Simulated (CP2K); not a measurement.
# KI (Potassium Iodide) at GFN1-xTB, part 2 of 2

CP2K 2026.2. Earlier steps stand in the parts before.

**3. The doublet cation, same level**

The input, calc.inp:

```
&GLOBAL
  PROJECT_NAME calc
  RUN_TYPE ENERGY
  PRINT_LEVEL MEDIUM
&END GLOBAL

&FORCE_EVAL
  METHOD Quickstep
  &DFT
    CHARGE 1
    MULTIPLICITY 2
    SPIN_POLARIZED T
    &QS
      METHOD XTB
      EPS_DEFAULT 1.0E-10
      &XTB
        GFN_TYPE 1
        CHECK_ATOMIC_CHARGES F
      &END XTB
    &END QS
    # no periodic images
    &POISSON
      PERIODIC NONE
      POISSON_SOLVER ANALYTIC
    &END POISSON
    &SCF
      SCF_GUESS ATOMIC
      EPS_SCF 1.0E-06
      MAX_SCF 40
      &OT
        MINIMIZER DIIS
        PRECONDITIONER FULL_ALL
      &END OT
      &OUTER_SCF
        EPS_SCF 1.0E-06
        MAX_SCF 8
      &END OUTER_SCF
    &END SCF
    &PRINT
      &MOMENTS
        PERIODIC F
        REFERENCE COM
        MAX_MOMENT 1
      &END MOMENTS
      &MO_CUBES
        NLUMO 3
        NHOMO -1
        WRITE_CUBE F
      &END MO_CUBES
      &HIRSHFELD OFF
      &END HIRSHFELD
    &END PRINT
  &END DFT
  # atoms, cell and kinds
  &SUBSYS
    &CELL
      ABC 12 12 15
      PERIODIC NONE
    &END CELL
    &COORD
      K      0.000000     0.000000     0.000000
      I      0.000000     0.000000     3.047844
    &END COORD
    &TOPOLOGY
      &CENTER_COORDINATES
      &END CENTER_COORDINATES
    &END TOPOLOGY
  &END SUBSYS
&END FORCE_EVAL
```

Started as:

```bash
$ OMP_NUM_THREADS=1 cp2k.psmp calc.inp > calc.out
```

The program printed:

```text
CP2K| version string:                                       CP2K version 2026.2
 CP2K| Input file name                                                  calc.inp

 GLOBAL| Basis set file name                                           BASIS_SET
 GLOBAL| Potential file name                                           POTENTIAL
 GLOBAL| Coordinate file name                                      __STD_INPUT__
 GLOBAL| Method name                                                        CP2K
 GLOBAL| Project name                                                       calc
 GLOBAL| Run type                                                         ENERGY
 GLOBAL| FFT library                                                       FFTW3
 GLOBAL| Diagonalization library                                       ScaLAPACK
 GLOBAL| Global print level                                               MEDIUM
 GLOBAL| Total number of message passing processes                             1
 GLOBAL| Number of threads for this process                                    1
 GLOBAL| CPU model name                                                  UNKNOWN

 CELL| Volume [angstrom^3]:                                          2160.000000
 CELL| Vector a [angstrom]:      12.000     0.000     0.000   |a| =    12.000000
 CELL| Vector b [angstrom]:       0.000    12.000     0.000   |b| =    12.000000
 CELL| Vector c [angstrom]:       0.000     0.000    15.000   |c| =    15.000000
 CELL| Angle (b,c), alpha [degree]:                                    90.000000
 CELL| Angle (a,c), beta  [degree]:                                    90.000000
 CELL| Angle (a,b), gamma [degree]:                                    90.000000
 CELL| Numerically orthorhombic:                                             YES
 CELL| Periodicity                                                          NONE

 GENERATE|  Preliminary Number of Bonds generated:                             0
 GENERATE|  Achieved consistency in connectivity generation.

 xTB| Parameter file                                             xTB1_parameters
 xTB| Basis expansion STO-NG                                                   6
 xTB| Basis expansion STO-NG for Hydrogen                                      4
 xTB| Repulsive pair potential accuracy                               0.1000E-09
 xTB| Repulsive enhancement factor                                      0.000000
 xTB| Halogen interaction potential                                            T
 xTB| Halogen interaction potential cutoff radius                         20.000
 xTB| Nonbonded interactions                                                   F
 xTB| vdW potential type:                                              DFTD3(BJ)
 xTB| D3 Dispersion: Parameter                                         dftd3.dat
 xTB| Huckel constants ks kp kd                        1.850     2.250     2.000
 xTB| Huckel constants ksp k2sh                                  2.080     2.850
 xTB| Mataga-Nishimoto exponent                                            2.000
 xTB| Repulsion potential exponent                                         1.500
 xTB| Coordination number scaling kcn(s) kcn(p) kc     0.006    -0.003    -0.005
 xTB| Electronegativity scaling                                           -0.007
 xTB| Halogen potential scaling kxr kx2                          1.300     0.440
 xTB| SCC mixer:                                                       AUTO
 xTB| tblite accuracy:                                                 1.000E+00
 xTB| tblite SCC mixer damping:                                            0.400
 xTB| tblite SCC mixer iterations:                                           250
 xTB| tblite SCC mixer memory:                                               250
 xTB| tblite SCC mixer solver:                                         GVD
 xTB| tblite SCC mixer omega0:                                         1.000E-02
 xTB| tblite SCC mixer min weight:                                     1.000E+00
 xTB| tblite SCC mixer max weight:                                     1.000E+05
 xTB| tblite SCC mixer weight factor:                                  1.000E-02

 vdW POTENTIAL|                                                   Pair Potential
 vdW POTENTIAL|          DFT-D3 (Version 3.1)
 vdW POTENTIAL|          Potential Form: S. Grimme et al, JCP 132: 154104 (2010)
 vdW POTENTIAL|          BJ Damping: S. Grimme et al, JCC 32: 1456 (2011)
 vdW POTENTIAL|          Cutoff Radius [Bohr]:                             15.00
 vdW POTENTIAL|          s6 Scaling Factor:                               1.0000
 vdW POTENTIAL|          a1 Damping Factor:                               0.6300
 vdW POTENTIAL|          s8 Scaling Factor:                               2.4000
 vdW POTENTIAL|          a2 Damping Factor:                               5.0000
 vdW POTENTIAL|          Cutoff for CN calculation:                   0.1000E-05

 ATOMIC KIND INFORMATION

  1. Atomic kind: K                                     Number of atoms:       1

     Orbital Basis Set                                          Potassium_STO-6G

       Number of orbital shell sets:                                           2
       Number of orbital shells:                                               2
       Number of primitive Cartesian functions:                               12
       Number of Cartesian basis functions:                                    4
       Number of spherical basis functions:                                    4
       Norm type:                                                              2

     AE Potential information for                                      Potassium
       Gaussian exponent of the core charge distribution:               0.500000
       Electronic configuration (s p d ...):                       1   0   0   0

  2. Atomic kind: I                                     Number of atoms:       1

     Orbital Basis Set                                             Iodine_STO-6G

       Number of orbital shell sets:                                           3
       Number of orbital shells:                                               3
       Number of primitive Cartesian functions:                               18
       Number of Cartesian basis functions:                                   10
       Number of spherical basis functions:                                    9
       Norm type:                                                              2

     AE Potential information for                                         Iodine
       Gaussian exponent of the core charge distribution:               1.130646
       Electronic configuration (s p d ...):                       2   5   0   0

 MOLECULE KIND INFORMATION

 All atoms are their own molecule, skipping detailed information

 TOTAL NUMBERS AND MAXIMUM NUMBERS

  Total number of            - Atomic kinds:                                   2
                             - Atoms:                                          2
                             - Shell sets:                                     5
                             - Shells:                                         5
                             - Primitive Cartesian functions:                 30
                             - Cartesian basis functions:                     14
                             - Spherical basis functions:                     13

  Maximum angular momentum of the orbital basis functions:                     2

 MODULE QUICKSTEP: ATOMIC COORDINATES IN ANGSTROM

   Atom Kind Element         X             Y             Z       Z(eff)     Mass
      1    1 K    19      6.000000      6.000000      5.976078   1.0000  39.0983
      2    2 I    53      6.000000      6.000000      9.023922   7.0000 126.9045

 SCF PARAMETERS         Density guess:                                    ATOMIC
                        --------------------------------------------------------
                        max_scf:                                              40
                        max_scf_history:                                       0
                        max_diis:                                              4
                        --------------------------------------------------------
                        eps_scf:                                        1.00E-06
                        eps_scf_history:                                0.00E+00
                        eps_diis:                                       0.00E+00
                        eps_eigval:                                     1.00E-05
                        --------------------------------------------------------
                        level_shift [a.u.]:                             0.000000
                        --------------------------------------------------------
                        Outer loop SCF in use
                        No variables optimised in outer loop
                        eps_scf                                         1.00E-06
                        max_scf                                                8
                        No outer loop optimization
                        step_size                                       5.00E-01

 PW_GRID| Information for grid number                                          1
 PW_GRID| Cutoff [a.u.]                                                      1.0
 PW_GRID| spherical cutoff:                                                   NO
 PW_GRID|   Bounds   1             -6       5                Points:          12
 PW_GRID|   Bounds   2             -6       5                Points:          12
 PW_GRID|   Bounds   3             -7       7                Points:          15
 PW_GRID| Volume element (a.u.^3)   6.748         Volume (a.u.^3)     14576.4027
 PW_GRID| Grid span                                                    FULLSPACE

 POISSON| Solver                                                        ANALYTIC
 POISSON| Periodicity                                                       NONE

 Extrapolation method: initial_guess

 Spin 1

 Number of electrons:                                                          4
 Number of occupied orbitals:                                                  4
 Number of molecular orbitals:                                                 4

 Spin 2

 Number of electrons:                                                          3
 Number of occupied orbitals:                                                  3
 Number of molecular orbitals:                                                 3

 Number of orbital functions:                                                 13
 Number of independent orbital functions:                                     13

 SCF WAVEFUNCTION OPTIMIZATION

  ----------------------------------- OT ---------------------------------------
  Minimizer      : DIIS                : direct inversion
                                         in the iterative subspace
                                         using   7 DIIS vectors
                                         safer DIIS on
  Preconditioner : FULL_ALL            : diagonalization, state selective
  Precond_solver : DEFAULT
  stepsize       :    0.15000000                  energy_gap     :    0.08000000
  eps_taylor     :   0.10000E-15                  max_taylor     :             4
  ----------------------------------- OT ---------------------------------------

  Step     Update method      Time    Convergence         Total energy    Change
  ------------------------------------------------------------------------------
     1 OT DIIS     0.15E+00    0.0     0.01680009        -3.8265982161 -3.83E+00
     2 OT DIIS     0.15E+00    0.0     0.00888016        -3.8295317442 -2.93E-03
     3 OT DIIS     0.15E+00    0.0     0.00118671        -3.8307372473 -1.21E-03
     4 OT DIIS     0.15E+00    0.0     0.00098014        -3.8307563362 -1.91E-05
     5 OT DIIS     0.15E+00    0.0     0.00004344        -3.8307712795 -1.49E-05
     6 OT DIIS     0.15E+00    0.0     0.00001978        -3.8307713052 -2.57E-08
     7 OT DIIS     0.15E+00    0.0     0.00000586        -3.8307713140 -8.79E-09
     8 OT DIIS     0.15E+00    0.0     0.00000052        -3.8307713148 -8.44E-10

  *** SCF run converged in     8 steps ***

  Core Hamiltonian energy:                                     -3.92103931318040
  Repulsive potential energy:                                   0.00664712157952
  Electronic energy:                                            0.07021527270763
  DFTB3 3rd order energy:                                       0.01371645403607
  Dispersion energy:                                           -0.00031084995527
  Correction for halogen bonding:                               0.00000000000000

  Total energy:                                                -3.83077131481244

  outer SCF iter =    1 RMS gradient =   0.52E-06 energy =         -3.8307713148
  outer SCF loop converged in   1 iterations or    8 steps

 MULLIKEN POPULATION ANALYSIS

 # Atom  Element  Kind  Atomic population (alpha,beta)   Net charge  Spin moment
      1   K          1           0.099152     0.074153     0.826695     0.025000
      2   I          2           3.900848     2.925847     0.173305     0.975000
 # Total charge and spin         4.000000     3.000000     1.000000

 TB_DIPOLE| Dipole type                                             non-periodic
 TB_DIPOLE| Ref. Point [Bohr]      11.33835680      11.33835680      15.69619642
 TB_DIPOLE| Moment [a.u.]           0.00000000       0.00000000      -3.40488005
 TB_DIPOLE| Moment [Debye]          0.00000000       0.00000000      -8.65434103
 TB_DIPOLE| Derivative [a.u.]       0.00000000       0.00000000       0.00000000

 -------------------------------------------------------------------------------
 ----                             MULTIGRID INFO                            ----
 -------------------------------------------------------------------------------
 total grid count     :           930              cutoff [a.u.]            1.00

 PW_GRID| Information for grid number                                          2
 PW_GRID| Cutoff [a.u.]                                                      1.0
 PW_GRID| spherical cutoff:                                                   NO
 PW_GRID|   Bounds   1             -6       5                Points:          12
 PW_GRID|   Bounds   2             -6       5                Points:          12
 PW_GRID|   Bounds   3             -7       7                Points:          15
 PW_GRID| Volume element (a.u.^3)   6.748         Volume (a.u.^3)     14576.4027
 PW_GRID| Grid span                                                    FULLSPACE

 POISSON| Solver                                                        ANALYTIC
 POISSON| Periodicity                                                       NONE

  Eigenvalues of the occupied subspace spin            1
 ---------------------------------------------
      -1.07977535     -0.62642330     -0.62434366     -0.62434366
 Fermi Energy [eV] :  -16.989255

  Eigenvalues of the occupied subspace spin            2
 ---------------------------------------------
      -1.07977535     -0.62642330     -0.62434366
 Fermi Energy [eV] :  -16.989255

 ENERGY| Total FORCE_EVAL ( QS ) energy [hartree]             -3.830771314812440

 MEMORY| Estimated peak process memory [MiB]                                 151

 -------------------------------------------------------------------------------
 ----                             MULTIGRID INFO                            ----
 -------------------------------------------------------------------------------
 total grid count     :          1593              cutoff [a.u.]            1.00

 -------------------------------------------------------------------------------
 -                                                                             -
 -                                T I M I N G                                  -
 -                                                                             -
 -------------------------------------------------------------------------------
 SUBROUTINE                       CALLS  ASD         SELF TIME        TOTAL TIME
                                MAXIMUM       AVERAGE  MAXIMUM  AVERAGE  MAXIMUM
 CP2K                                 1  1.0    0.005    0.005    0.211    0.211
 qs_energies                          1  2.0    0.000    0.000    0.130    0.130
 scf_env_do_scf                       1  3.0    0.000    0.000    0.125    0.125
 scf_env_do_scf_inner_loop            8  4.0    0.001    0.001    0.116    0.116
 qs_scf_new_mos                       8  5.0    0.000    0.000    0.110    0.110
 qs_scf_loop_do_ot                    8  6.0    0.000    0.000    0.110    0.110
 ot_scf_mini                          8  7.0    0.000    0.000    0.106    0.106
 dbcsr_multiply_generic             410 10.1    0.007    0.007    0.103    0.103
 ot_mini                              8  8.0    0.000    0.000    0.077    0.077
 qs_init_subsys                       1  2.0    0.002    0.002    0.075    0.075
 qs_dispersion_pairpot_init           1  3.0    0.068    0.068    0.068    0.068
 qs_ot_get_derivative                16  9.0    0.000    0.000    0.064    0.064
 qs_ot_get_derivative_taylor         16 10.0    0.000    0.000    0.049    0.049
 make_m2s                           820 11.1    0.003    0.003    0.043    0.043
 multiply_cannon                    410 11.1    0.018    0.018    0.029    0.029
 -------------------------------------------------------------------------------

 -------------------------------------------------------------------------------
```

Run time: 0.44 s. Hardware: 1 thread of Arm Neoverse V1, shared host.

**4. Results**

This closing draws on all 2 parts.

At GFN1-xTB:

| quantity | value |
| --- | --- |
| singlet KI: total energy | -4.29937 Eh |
| singlet KI: dipole moment (from atomic charges alone) | 4.57 D |
| singlet KI: HOMO energy | -9.21 eV |
| singlet KI: dispersion energy | -0.82 kJ/mol |
| doublet cation: total energy | -3.83077 Eh |
| doublet cation: HOMO energy (highest over α and β) | -16.99 eV |
| doublet cation: dispersion energy | -0.82 kJ/mol |
| vertical ionisation energy (to the doublet cation) | 12.751 eV |

Removing an electron at fixed nuclei costs 12.75 eV (294 kcal/mol). xTB total energies overstate such differences by several eV unless an empirical shift is taken off; none is applied here. The dipole (singlet KI) comes from point charges on the atoms alone, without atomic dipoles, so it is partial.
